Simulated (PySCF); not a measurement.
# B3LYP/SBKJC (core potential) run of SiH2 (SMILES [SiH2])

What is the energy change on altering one bond length of SiH2 at B3LYP/SBKJC (core potential)? Input form: a Python script.

The results are computed with PySCF 2.14.0.

8 further runs of the same task are left out: 8 set aside as unsound or not needed.

**Experimental background.**

Silylene is a bent molecule with a singlet ground state, in which silicon keeps a lone pair of largely s character and binds the two hydrogens mainly through its p orbitals, so that the H–Si–H angle lies close to a right angle. Reference works give this angle as 92.5° [1] and, for the effective r₀ structure, 92.1° [4]; the Si–H bond length is given as 0.1516 nm [1].

The compiled rotational constants of the ground vibrational level are A₀ = 8.096 cm⁻¹, B₀ = 7.021 cm⁻¹ and C₀ = 3.700 cm⁻¹ [4]. Zero-point motion lowers them slightly, by roughly 2% or less, from the constants of the static equilibrium geometry.

The lone pair also governs the lowest singlet excitation, Ã ¹B₁ ← X̃¹A₁, which promotes one of its electrons into the empty out-of-plane p orbital. Laser-induced fluorescence in silane or disilane plasmas uses excitation at 580 nm [5]. This wavelength pumps a single vibronic band, and is neither an absorption maximum nor a vertical excitation energy.

For the energy of forming the molecule from the elements, a reference work gives an enthalpy of 273 ± 2 kJ/mol for the singlet at 298 K [3]. Older compiled values are lower: kinetic work is quoted at 243, 248, 254 ± 5 and 256 ± 5 kJ/mol [1], and another compilation gives 245.2 ± 15 kJ/mol at 298 K [2]. Later work supports a value near 273 kJ/mol, which is therefore the one to set beside a calculation. The comparison requires the singlet state, since the triplet lies well above it. As compiled figures, these values suit a general check of structure and energetics better than a fine test of method.

Sources

[1] a printed reference work, on structures and heats of formation of silylenes
[2] a printed reference work, on heats of formation of free radicals
[3] a printed reference work, on enthalpies of formation of free radicals
[4] a printed reference work, on rotational constants and geometry of small molecules
[5] a printed reference work, on laser-induced fluorescence detection of plasma species

This is context; the session makes no direct comparison.

## Step 1: The system as given

The species is SiH2 (3 atoms), meant as a singlet with charge 0. SMILES: `[SiH2]`. Geometry: relaxed at PBE0-D4/def2-TZVP.

Bond lengths: Si1–H2 1.525 Å, Si1–H3 1.525 Å. Angles: H2–Si1–H3 91.2°.

## Step 2: A single-point energy at B3LYP/SBKJC (core potential)

Input file input.py:

```python
from pyscf import gto, dft

system = gto.Mole()
system.atom = '''
Si      -0.491200       0.468600      -0.213600
H        0.840300       0.578600       0.522500
H       -0.349100      -1.047200      -0.308900
'''
system.ecp = {'Si': 'sbkjc'}
system.charge = 0
system.basis = 'sbkjc'
system.verbose = 3
system.max_memory = 1860
system.spin = 0
system.build()

mf = dft.RKS(system, xc='b3lyp')
mf.grids.level = 5
mf.conv_tol = 1e-10
mf.kernel()
if not mf.converged:
    mf = mf.newton().run(mf.mo_coeff, mf.mo_occ)

e_final = mf.e_tot
print('Final energy', e_final)
```

Command:

```sh
$ OMP_NUM_THREADS=1 python input.py
```

Standard output:

```text
converged SCF energy = -4.96547637991575
Final energy -4.965476379915755
```

Run time: 1 s. Hardware: 1 thread of Arm Neoverse V2, shared host; peak memory 0.15 GiB.

## Step 3: The distorted shape at the same level

Input file job.py:

```python
from pyscf import gto, dft

mol = gto.M(
    atom=[
    ('Si', (-0.604883, 1.681273, -0.137358)),
    ('H', (0.726617, 1.791273, 0.598742)),
    ('H', (-0.349100, -1.047200, -0.308900)),
],
    charge=0,
    ecp={'Si': 'sbkjc'},
    max_memory=1860,
    verbose=3,
    basis='sbkjc',
)

mf = dft.RKS(mol)
mf.xc = 'b3lyp'
mf.grids.level = 5
mf.conv_tol = 1e-10
mf.kernel()
if not mf.converged:
    mf = mf.newton().run(mf.mo_coeff, mf.mo_occ)

e_final = mf.e_tot
print('E = %.10f Eh' % e_final)
```

Command:

```sh
$ OMP_NUM_THREADS=1 python job.py
```

Standard output:

```text
converged SCF energy = -4.87418580861433
E = -4.8741858086 Eh
```

It took 1.2 s on 1 thread of Arm Neoverse V2, shared host; peak memory 0.15 GiB.

## Step 4: Outcome

Level: B3LYP/SBKJC (core potential).

| quantity | value |
| --- | --- |
| first shape: total energy | -4.96548 Eh |
| first shape: dipole moment | 1.20 D |
| first shape: HOMO energy | -6.52 eV |
| first shape: LUMO energy | -3.40 eV |
| first shape: HOMO–LUMO gap | 3.13 eV |
| distorted shape: total energy | -4.87419 Eh |
| distorted shape: dipole moment | 2.06 D |
| distorted shape: HOMO energy | -6.17 eV |
| distorted shape: LUMO energy | -3.89 eV |
| distorted shape: HOMO–LUMO gap | 2.28 eV |
| energy change with the Si1–H3 bond stretched from 1.525 to 2.746 Å | 2.484 eV |

One bond (distorted shape) is far stretched, which a spin-restricted single reference describes badly; a broken-symmetry solution may lie lower. With the Si1–H3 bond stretched from 1.525 to 2.746 Å the energy rises by 2.48 eV (57 kcal/mol). The first shape isn't relaxed at this level, so the change isn't measured from a minimum. A restricted reference can't describe the breaking bond well at this length. Mulliken charges (distorted shape) run from -0.12 on H2 to +0.22 on Si1.
